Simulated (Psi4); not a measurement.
**PBE0/def2-TZVPP run of GeF2 (SMILES [F][Ge][F])**

Aim: the vertical singlet–triplet gap of GeF2 at PBE0/def2-TZVPP, from 2 runs. 

The results are computed with Psi4 1.11.

**Experimental background.**

Gas-phase and matrix data for the germanium difluoride molecule, GeF₂

All values here are compiled in reference works and describe the single GeF₂ molecule, not the solid difluoride. The structure is the best established part. Microwave spectroscopy of the gas gives an equilibrium Ge–F bond length of 1.7321 Å [3] and an equilibrium F–Ge–F angle of 97.17° [3] or 97.15° [4]. Being equilibrium parameters, they can be set directly beside a computed energy minimum. The electric dipole moment of the gas-phase molecule is 2.61 D [2].

The electronic origin T₀₀ of the lowest-lying ³B₁ state, measured from the ¹A₁ ground state by electronic spectroscopy of the gas, is 30582.7 cm⁻¹ [5]. It connects the vibrational ground levels of the two states and is neither a vertical excitation energy nor a difference between potential minima.

For the molecule held in a matrix, two sets of stretching wavenumbers are compiled. One places the symmetric stretch ν₁ at 692 cm⁻¹ and the antisymmetric stretch ν₃ at 663 cm⁻¹ [6]; the other has 685 and 655 cm⁻¹ [7]. The sets differ by 7 to 8 cm⁻¹, but in both the symmetric stretch is the higher of the two. The bend ν₂ is given as 263 cm⁻¹ [7], a value that may come from gas-phase work rather than from a matrix. Anharmonicity lowers the observed stretching fundamentals by roughly 1% relative to computed harmonic wavenumbers.

The enthalpy of formation of the gas from the elements at 298 K is −574 ± 20 kJ/mol [1]. An uncertainty of that size, about 0.2 eV per molecule, allows only a coarse check on computed energies.

Sources

[1] a printed reference work, on enthalpies of formation of free radicals
[2] a printed reference work, on electric dipole moments of small molecules
[3] a printed reference work, on gas-phase molecular structures, bond lengths and angles
[4] a printed reference work, on gas-phase structures of small inorganic molecules
[5] a printed reference work, on spectroscopy of triatomic heavy carbene analogs
[6] a printed reference work, on vibrational frequencies of triatomic metal halide molecules
[7] a printed reference work, on vibrational frequencies of triatomic metal halides

The runs below aren't set against these values.

## Step 1: The system as given

GeF2: 3 atoms, total charge 0, spin state singlet. As SMILES, `[F][Ge][F]`. Geometry: relaxed at PBE0-D4/def2-TZVP.

Bond lengths: F1–Ge2 1.745 Å, Ge2–F3 1.745 Å. Angles: F1–Ge2–F3 97.2°.

## Step 2: A single-point energy at PBE0/def2-TZVPP

calc.dat

```
memory 1600 mb

molecule {
  0 1
  F     -0.675900    -1.101800    -0.497500
  Ge     0.637500    -0.295200     0.320200
  F      0.027600     1.332100     0.164100
  units angstrom
  symmetry c1
}

set basis def2-TZVPP
set reference rks
set puream true
set e_convergence 1e-09
set d_convergence 1e-08
set scf_type pk
set dft_radial_points 99
set dft_spherical_points 590

energy('pbe0')
print_variables()
```

On the command line:

```
psi4 calc.dat calc.out -n 1
```

calc.out:

```text
[...]
  Running in c1 symmetry.
[...]
  Nuclear repulsion =  191.062717603408373
[...]
  Multiplicity = 1
[...]
  Nalpha       = 25
  Nbeta        = 25
[...]
    Number of basis functions: 110
[...]
   @RKS iter   1: -2275.16170545137174   -2.51162e+00   2.64272e-02 DIIS/ADIIS
[...]
   @RKS iter  11: -2276.40756492990067   -8.18545e-12   4.54211e-09 DIIS
[...]
    Orbital Energies [Eh]
    ---------------------
    Doubly Occupied:
       1A   -399.158214     2A    -49.970697     3A    -44.453280
       4A    -44.451019     5A    -44.450160     6A    -24.749442
       7A    -24.749426     8A     -6.340536     9A     -4.499364
      10A     -4.493371    11A     -4.490016    12A     -1.305179
      13A     -1.301575    14A     -1.292697    15A     -1.289678
      16A     -1.284899    17A     -1.192007    18A     -1.163340
      19A     -0.570521    20A     -0.474929    21A     -0.449005
      22A     -0.447700    23A     -0.423526    24A     -0.411096
      25A     -0.328358
[...]
  @RKS Final Energy: -2276.40756492990067
   => Energetics <=
    Nuclear Repulsion Energy =            191.0627176034083732
    One-Electron Energy =               -3554.6876431144455637
    Two-Electron Energy =                1162.4154524339101044
    DFT Exchange-Correlation Energy =     -75.1980918527739419
    Empirical Dispersion Energy =           0.0000000000000000
    VV10 Nonlocal Energy =                  0.0000000000000000
    Total Energy =                      -2276.4075649299006727
[...]
 Multipole Moments:
 ------------------------------------------------------------------------------------
     Multipole            Electronic (a.u.)      Nuclear  (a.u.)        Total (a.u.)
 ------------------------------------------------------------------------------------
 L = 1.  Multiply by 2.5417464519 to convert [e a0] to [Debye]
 Dipole X            :          2.9928879           -2.0857990            0.9070889
 Dipole Y            :         -1.1456996            0.7983941           -0.3473054
 Dipole Z            :          0.0000000            0.0000000            0.0000000
 Magnitude           :                                                    0.9713039
[...]
```

Wall time 12 s (1 thread of Intel Xeon Platinum 8488C (Sapphire Rapids), shared host); peak memory 0.55 GiB.

## Step 3: The triplet: energy and forces at UPBE0/def2-TZVPP

job.inp

```
memory 1600 MB

molecule {
  0 3
  F     -0.675900    -1.101800    -0.497500
  Ge     0.637500    -0.295200     0.320200
  F      0.027600     1.332100     0.164100
  units angstrom
  symmetry c1
}

set basis def2-TZVPP
set reference uks
set puream true
set e_convergence 1e-09
set d_convergence 1e-08
set scf_type pk
set dft_radial_points 99
set dft_spherical_points 590
set maxiter 200

energy_value, wavefunction = gradient("pbe0", return_wfn=True)
oeprop(wavefunction, "QUADRUPOLE", "MULLIKEN_CHARGES", "LOWDIN_CHARGES")
```

On the command line:

```
psi4 -i job.inp -o job.out -n 1
```

job.out:

```text
[...]
  Running in c1 symmetry.
[...]
  Nuclear repulsion =  191.062717603408373
[...]
  Multiplicity = 3
[...]
  Nalpha       = 26
  Nbeta        = 24
[...]
    Number of basis functions: 110
[...]
   @UKS iter   1: -2274.93006106696294   -2.27997e+00   2.68768e-02 ADIIS/DIIS
[...]
   @UKS iter  14: -2276.27601858069693    0.00000e+00   1.55215e-09 DIIS
[...]
   @S^2 Observed:                2.003093262E+00
[...]
  @UKS Final Energy: -2276.27601858069693
   => Energetics <=
    Nuclear Repulsion Energy =            191.0627176034083732
    One-Electron Energy =               -3553.6128959569896324
    Two-Electron Energy =                1161.4553566449053505
    DFT Exchange-Correlation Energy =     -75.1811968720214168
    Empirical Dispersion Energy =           0.0000000000000000
    VV10 Nonlocal Energy =                  0.0000000000000000
    Total Energy =                      -2276.2760185806969275
[...]
  -Total Gradient:
     Atom            X                  Y                   Z
    ------   -----------------  -----------------  -----------------
       1       -0.007351157223     0.009776983795    -0.000000000000
       2        0.019274043048    -0.007398389094     0.000000000000
       3       -0.012009354689    -0.002345380925     0.000000000000
[...]
 Multipole Moments:
 ------------------------------------------------------------------------------------
     Multipole            Electronic (a.u.)      Nuclear  (a.u.)        Total (a.u.)
 ------------------------------------------------------------------------------------
 L = 1.  Multiply by 2.5417464519 to convert [e a0] to [Debye]
 Dipole X            :          3.0455174           -2.0857990            0.9597184
 Dipole Y            :         -1.1658122            0.7983941           -0.3674181
 Dipole Z            :          0.0000000            0.0000000            0.0000000
 Magnitude           :                                                    1.0276456
 L = 2.  Multiply by 1.3450342976 to convert [e a0^2] to [Debye ang]
 Quadrupole XX       :        -81.3806652           61.8957661          -19.4848991
 Quadrupole XY       :        -19.3172829           18.4794557           -0.8378272
[...]
  Mulliken Charges: (a.u.)
   Center  Symbol    Alpha    Beta     Spin     Total
       1     F     4.73119  4.57963  0.15156 -0.31083
       2    GE    16.53759 14.84073  1.69686  0.62168
       3     F     4.73121  4.57964  0.15158 -0.31085
   Total alpha = 26.00000, Total beta = 24.00000, Total charge =  0.00000
  Lowdin Charges: (a.u.)
   Center  Symbol    Alpha    Beta     Spin     Total
       1     F     4.65032  4.47809  0.17224 -0.12841
       2    GE    16.69933 15.04382  1.65551  0.25686
       3     F     4.65035  4.47810  0.17225 -0.12845
[...]
```

Run time: 28 s. Hardware: 1 thread of Intel Xeon Platinum 8488C (Sapphire Rapids), shared host; peak memory 0.55 GiB.

## Step 4: Outcome

At PBE0/def2-TZVPP:

```
                                        quantity           value
                           singlet: total energy  -2276.40756 Eh
                          singlet: dipole moment          2.47 D
                            singlet: HOMO energy        -8.94 eV
                            singlet: LUMO energy        -2.58 eV
                          singlet: HOMO–LUMO gap         6.36 eV
                           triplet: total energy  -2276.27602 Eh
                          triplet: dipole moment          2.61 D
     triplet: HOMO energy (highest over α and β)        -5.50 eV
                                   triplet: ⟨S²⟩           2.003
               triplet: largest force on an atom      1.062 eV/Å
vertical energy of the triplet above the singlet        3.580 eV
```

In words: At this shape the triplet lies 3.58 eV (345 kJ/mol) above the singlet.
